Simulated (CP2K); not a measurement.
**CH6Si (methylsilane): HF/STO-3G**

Aim: the vertical ionisation energy of CH6Si (methylsilane) at HF/STO-3G, from 2 runs. 

The calculation is run with CP2K 2026.2.

1 further run of the same task is left out (it didn't finish).

**What is known from experiment.**

Methylsilane is a symmetric rotor whose threefold axis runs along the C–Si bond. A compilation of rotational spectroscopy gives the rotational constant B, perpendicular to that axis, as 10968.96 MHz [5]. The compiled C–Si bond length is 1.867 Å [4], and the compiled electric dipole moment of the gas-phase molecule is 0.735 D [1].

The gas-phase heat of formation from the elements is listed as −8.0 kcal/mol, a compiled experimental value [3]. For breaking one Si–H bond to give CH₃SiH₂ and H, a reference work lists an enthalpy of 374.9 kJ/mol at 298 K [6]; this is an older value, and later work puts it higher. Zero-point energy, only partly offset by thermal terms, places this enthalpy roughly 20 kJ/mol below the static bond energy.

Fragmentation on ionization was studied in the gas phase by electron impact with the retarding potential difference method. The compiled appearance energies are 11.45 ± 0.05 eV for CH₄Si⁺, formed with loss of H₂, 11.80 ± 0.05 eV for CH₅Si⁺, formed with loss of H, and 14.05 ± 0.05 eV for CH₃Si⁺, formed with loss of H₂ and H [2]. Among these three channels, loss of H₂ thus opens first, 0.35 eV below loss of a hydrogen atom. These energies are onsets of ion formation, not adiabatic reaction energies.

Sources

[1] a printed reference work, on gas-phase electric dipole moments of small molecules
[2] a printed reference work, on ionization and appearance potentials of silicon compounds
[3] a printed reference work, on calculated and experimental heats of formation of molecules
[4] a printed reference work, on pi bonding and geometry of small molecules
[5] a printed reference work, on rotational energy levels of symmetric rotor molecules
[6] a printed reference work, on bond dissociation energies of polyatomic molecules

The runs below aren't set against these values.

### Step 1. Starting point

CH6Si has 8 atoms, charge 0, and is taken as a singlet. SMILES: `C[SiH3]`. The coordinates come from a PBE0-D4/def2-TZVP relaxation.

Bond lengths: C1–Si2 1.871 Å, C1–H3 1.092 Å, C1–H4 1.092 Å, C1–H5 1.092 Å, Si2–H6 1.488 Å, Si2–H7 1.488 Å, Si2–H8 1.488 Å. Some angles: C1–Si2–H6 110.7°, C1–Si2–H7 110.7°, C1–Si2–H8 110.7°, Si2–C1–H3 110.8°, Si2–C1–H4 110.8°, Si2–C1–H5 110.8°, H6–Si2–H7 108.2°, H6–Si2–H8 108.2°, H7–Si2–H8 108.2°, H3–C1–H4 108.1°.

### Step 2. A single-point energy at HF/STO-3G

File mol.inp:

```
&GLOBAL
  PROJECT mol
  RUN_TYPE ENERGY
  PRINT_LEVEL MEDIUM
&END GLOBAL

&FORCE_EVAL
  METHOD QUICKSTEP
  &DFT
    BASIS_SET_FILE_NAME ./sto_3g.basis
    POTENTIAL_FILE_NAME POTENTIAL
    CHARGE 0
    MULTIPLICITY 1
    ! Quickstep
    &QS
      METHOD GAPW
      EPS_DEFAULT 1.0E-10
    &END QS
    &MGRID
      CUTOFF 280
      REL_CUTOFF 50
      NGRIDS 4
    &END MGRID
    &POISSON
      PERIODIC NONE
      POISSON_SOLVER MULTIPOLE
    &END POISSON
    ! self-consistent field
    &SCF
      SCF_GUESS ATOMIC
      EPS_SCF 1.0E-07
      MAX_SCF 100
      ADDED_MOS 3
      &DIAGONALIZATION
        ALGORITHM STANDARD
      &END DIAGONALIZATION
      &MIXING
        METHOD DIRECT_P_MIXING
        ALPHA 0.4
      &END MIXING
    &END SCF
    &XC
      &XC_FUNCTIONAL NONE
      &END XC_FUNCTIONAL
      &HF
        FRACTION 1
        &SCREENING
          EPS_SCHWARZ 1.0E-10
          SCREEN_ON_INITIAL_P F
        &END SCREENING
        &INTERACTION_POTENTIAL
          POTENTIAL_TYPE COULOMB
        &END INTERACTION_POTENTIAL
        &MEMORY
          MAX_MEMORY 1050
        &END MEMORY
      &END HF
    &END XC
    &PRINT
      &MOMENTS
        PERIODIC F
        REFERENCE COM
        MAX_MOMENT 1
      &END MOMENTS
      &MO ON
        ENERGIES T
        OCCUPATION_NUMBERS T
        NDIGITS 6
        &EACH
          QS_SCF 0
        &END EACH
        ADD_LAST NUMERIC
      &END MO
      &LOWDIN ON
      &END LOWDIN
      &HIRSHFELD OFF
      &END HIRSHFELD
    &END PRINT
  &END DFT
  &SUBSYS
    ! vacuum box
    &CELL
      ABC [angstrom] 9.8 9.9 10.4
      PERIODIC NONE
    &END CELL
    &COORD
      UNIT bohr
      C     -0.3429853     0.4530429    -1.7769095
      Si     0.3069293    -0.4054407     1.5902045
      H     -2.3441486     0.2126131    -2.2215242
      H      0.7473300    -0.7396766    -3.0609784
      H      0.1636503     2.4202100    -2.1426849
      H     -1.1810032     1.2211788     3.3361036
      H      3.0340687    -0.0756079     2.1918366
      H     -0.3838223    -3.0863196     2.0839522
    &END COORD
    &TOPOLOGY
      &CENTER_COORDINATES
      &END CENTER_COORDINATES
    &END TOPOLOGY
    &KIND C
      BASIS_SET STO-3G
      POTENTIAL ALL
      LEBEDEV_GRID 194
      RADIAL_GRID 100
    &END KIND
    &KIND Si
      BASIS_SET STO-3G
      POTENTIAL ALL
      LEBEDEV_GRID 194
      RADIAL_GRID 100
    &END KIND
    &KIND H
      BASIS_SET STO-3G
      POTENTIAL ALL
      LEBEDEV_GRID 194
      RADIAL_GRID 100
    &END KIND
  &END SUBSYS
&END FORCE_EVAL
```

Run with:

```bash
OMP_NUM_THREADS=1 cp2k.psmp mol.inp > mol.out
```

Log:

```text
CP2K| version string:                                       CP2K version 2026.2
[...]
 GLOBAL| Method name                                                        CP2K
[...]
 GLOBAL| Run type                                                         ENERGY
[...]
 DFT| Spin restricted Kohn-Sham (RKS) calculation                            RKS
 DFT| Multiplicity                                                             1
[...]
 DFT| Charge                                                                   0
[...]
 QS| Method:                                                                GAPW
[...]
 QS| Density cutoff [a.u.]:                                                140.0
[...]
 QS| Relative density cutoff [a.u.]:                                        25.0
[...]
                             - Atoms:                                          8
[...]
                             - Spherical basis functions:                     20
[...]
 Number of electrons:                                                         26
[...]
     1 P_Mix/Diag. 0.40E+00    0.5     1.17811857      -325.4031444516 -3.25E+02
[...]
    14 DIIS/Diag.  0.99E-07    0.2     0.00000009      -326.5059426323 -4.55E-13
  *** SCF run converged in    14 steps ***
[...]
  Overlap energy of the core charge distribution:               0.00000258111199
  Self energy of the core charge distribution:               -163.23599761699512
  Core Hamiltonian energy:                                   -160.97857021677274
  Hartree energy:                                              39.93121135610443
  Exchange-correlation energy:                                  0.00000000000000
  Hartree-Fock Exchange energy:                               -27.80733308199082
[...]
                     Mulliken Population Analysis
 #  Atom  Element  Kind  Atomic population                           Net charge
       1     C        1          6.362762                             -0.362762
       2     Si       2         13.302923                              0.697077
       3     H        3          0.947786                              0.052214
       4     H        3          0.947746                              0.052254
       5     H        3          0.947783                              0.052217
       6     H        3          1.163727                             -0.163727
       7     H        3          1.163629                             -0.163629
       8     H        3          1.163643                             -0.163643
 # Total charge                             26.000000                 -0.000000
[...]
  Dipole moment [Debye]
    X= -0.3238002E-01 Y=  0.4307687E-01 Z= -0.1717160E+00  Total=      0.1799735
 ENERGY| Total FORCE_EVAL ( QS ) energy [hartree]           -326.505942632323581
[...]
```

It took 3.6 s on 1 thread of Arm Neoverse V2, shared host; peak memory 0.5 GiB.

### Step 3. The doublet cation, same level

File calc.inp:

```
&GLOBAL
  PROJECT_NAME calc
  RUN_TYPE ENERGY
  PRINT_LEVEL MEDIUM
&END GLOBAL

&FORCE_EVAL
  METHOD QS
  &DFT
    BASIS_SET_FILE_NAME ./sto_3g.basis
    POTENTIAL_FILE_NAME POTENTIAL
    CHARGE 1
    MULTIPLICITY 2
    UNRESTRICTED_KOHN_SHAM T
    &QS
      METHOD GAPW
      EPS_DEFAULT 1.0E-10
    &END QS
    &MGRID
      CUTOFF 280
      REL_CUTOFF 50
      NGRIDS 4
    &END MGRID
    &POISSON
      PERIODIC NONE
      POISSON_SOLVER MULTIPOLE
    &END POISSON
    &SCF
      SCF_GUESS ATOMIC
      EPS_SCF 1.0E-07
      MAX_SCF 40
      &OT ON
        MINIMIZER CG
        PRECONDITIONER FULL_SINGLE_INVERSE
      &END OT
      &OUTER_SCF
        EPS_SCF 1.0E-07
        MAX_SCF 10
      &END OUTER_SCF
    &END SCF
    &XC
      &XC_FUNCTIONAL NONE
      &END XC_FUNCTIONAL
      &HF
        FRACTION 1
        &SCREENING
          EPS_SCHWARZ 1.0E-10
          SCREEN_ON_INITIAL_P F
        &END SCREENING
        &INTERACTION_POTENTIAL
          POTENTIAL_TYPE COULOMB
        &END INTERACTION_POTENTIAL
        &MEMORY
          MAX_MEMORY 1050
        &END MEMORY
      &END HF
    &END XC
    &PRINT
      &MOMENTS
        PERIODIC F
        REFERENCE COM
        MAX_MOMENT 1
      &END MOMENTS
      &MO_CUBES
        NLUMO 3
        NHOMO -1
        WRITE_CUBE F
      &END MO_CUBES
      &LOWDIN ON
      &END LOWDIN
      &HIRSHFELD OFF
      &END HIRSHFELD
    &END PRINT
  &END DFT
  &SUBSYS
    &CELL
      ABC [angstrom] 9.8 9.9 10.4
      PERIODIC NONE
    &END CELL
    &COORD
      C      4.535955     5.365985     4.186905
      Si     4.879875     4.911695     5.968705
      H      3.476985     5.238755     3.951625
      H      5.112925     4.734825     3.507405
      H      4.804055     6.406965     3.993345
      H      4.092495     5.772465     6.892595
      H      6.323015     5.086235     6.287075
      H      4.514345     3.493035     6.229985
    &END COORD
    &KIND C
      BASIS_SET STO-3G
      POTENTIAL ALL
      LEBEDEV_GRID 194
      RADIAL_GRID 100
    &END KIND
    &KIND Si
      BASIS_SET STO-3G
      POTENTIAL ALL
      LEBEDEV_GRID 194
      RADIAL_GRID 100
    &END KIND
    &KIND H
      BASIS_SET STO-3G
      POTENTIAL ALL
      LEBEDEV_GRID 194
      RADIAL_GRID 100
    &END KIND
  &END SUBSYS
&END FORCE_EVAL
```

Run with:

```bash
OMP_NUM_THREADS=1 cp2k.psmp calc.inp > calc.out
```

Log:

```text
CP2K| version string:                                       CP2K version 2026.2
[...]
 GLOBAL| Method name                                                        CP2K
[...]
 GLOBAL| Run type                                                         ENERGY
[...]
 DFT| Spin unrestricted (spin-polarized) Kohn-Sham calculation               UKS
 DFT| Multiplicity                                                             2
[...]
 DFT| Charge                                                                   1
[...]
 QS| Method:                                                                GAPW
[...]
 QS| Density cutoff [a.u.]:                                                140.0
[...]
 QS| Relative density cutoff [a.u.]:                                        25.0
[...]
                             - Atoms:                                          8
[...]
                             - Spherical basis functions:                     20
[...]
 Number of electrons:                                                         13
[...]
     1 OT CG       0.80E-01    0.5     1.10646216      -304.3233135372 -3.04E+02
[...]
    28 OT CG       0.83E-02    0.3     0.00000009      -326.1524124613 -2.33E-12
  *** SCF run converged in    28 steps ***
[...]
  Overlap energy of the core charge distribution:               0.00000258111165
  Self energy of the core charge distribution:               -163.23599761699512
  Core Hamiltonian energy:                                   -161.65101026916619
  Hartree energy:                                              40.59184249552791
  Exchange-correlation energy:                                  0.00000000000000
  Hartree-Fock Exchange energy:                               -27.39299244514819
[...]
                     Mulliken Population Analysis
 #  Atom  Element  Kind  Atomic population (alpha,beta) Net charge  Spin moment
       1     C        1         3.506617     2.767166    -0.273783     0.739452
       2     Si       2         6.676989     6.523402     0.799609     0.153587
       3     H        3         0.398644     0.411858     0.189497    -0.013214
       4     H        3         0.398644     0.412023     0.189333    -0.013378
       5     H        3         0.398641     0.411863     0.189496    -0.013222
       6     H        3         0.540092     0.491474    -0.031566     0.048618
       7     H        3         0.540189     0.491103    -0.031292     0.049086
       8     H        3         0.540183     0.491111    -0.031294     0.049072
 # Total charge and spin       13.000000    12.000000     1.000000     1.000000
[...]
  Dipole moment [Debye]
    X= -0.3229428E+00 Y=  0.4269248E+00 Z= -0.1677563E+01  Total=      1.7609019
[...]
 HOMO - LUMO gap [eV] :    9.411691
 ENERGY| Total FORCE_EVAL ( QS ) energy [hartree]           -326.152412461280790
[...]
```

Run time: 2.8 min. Hardware: 1 thread of Arm Neoverse V2, shared host; peak memory 0.53 GiB.

### Step 4. Outcome

At HF/STO-3G:

```
                                          quantity          value
                       singlet CH6Si: total energy  -326.50594 Eh
                      singlet CH6Si: dipole moment         0.18 D
                        singlet CH6Si: HOMO energy      -10.74 eV
                        singlet CH6Si: LUMO energy       14.06 eV
                      singlet CH6Si: HOMO–LUMO gap       24.79 eV
                      doublet cation: total energy  -326.15241 Eh
doublet cation: HOMO energy (highest over α and β)      -17.94 eV
 doublet cation: LUMO energy (lowest over α and β)       -8.53 eV
                              doublet cation: ⟨S²⟩          0.756
vertical ionisation energy (to the doublet cation)       9.620 eV
```

Removing an electron at fixed nuclei costs 9.62 eV (928 kJ/mol). The negative HOMO energy of the first species, 10.74 eV, lies 1.12 eV above that difference. In a minimal basis such a difference can be off by several eV, whatever the method.
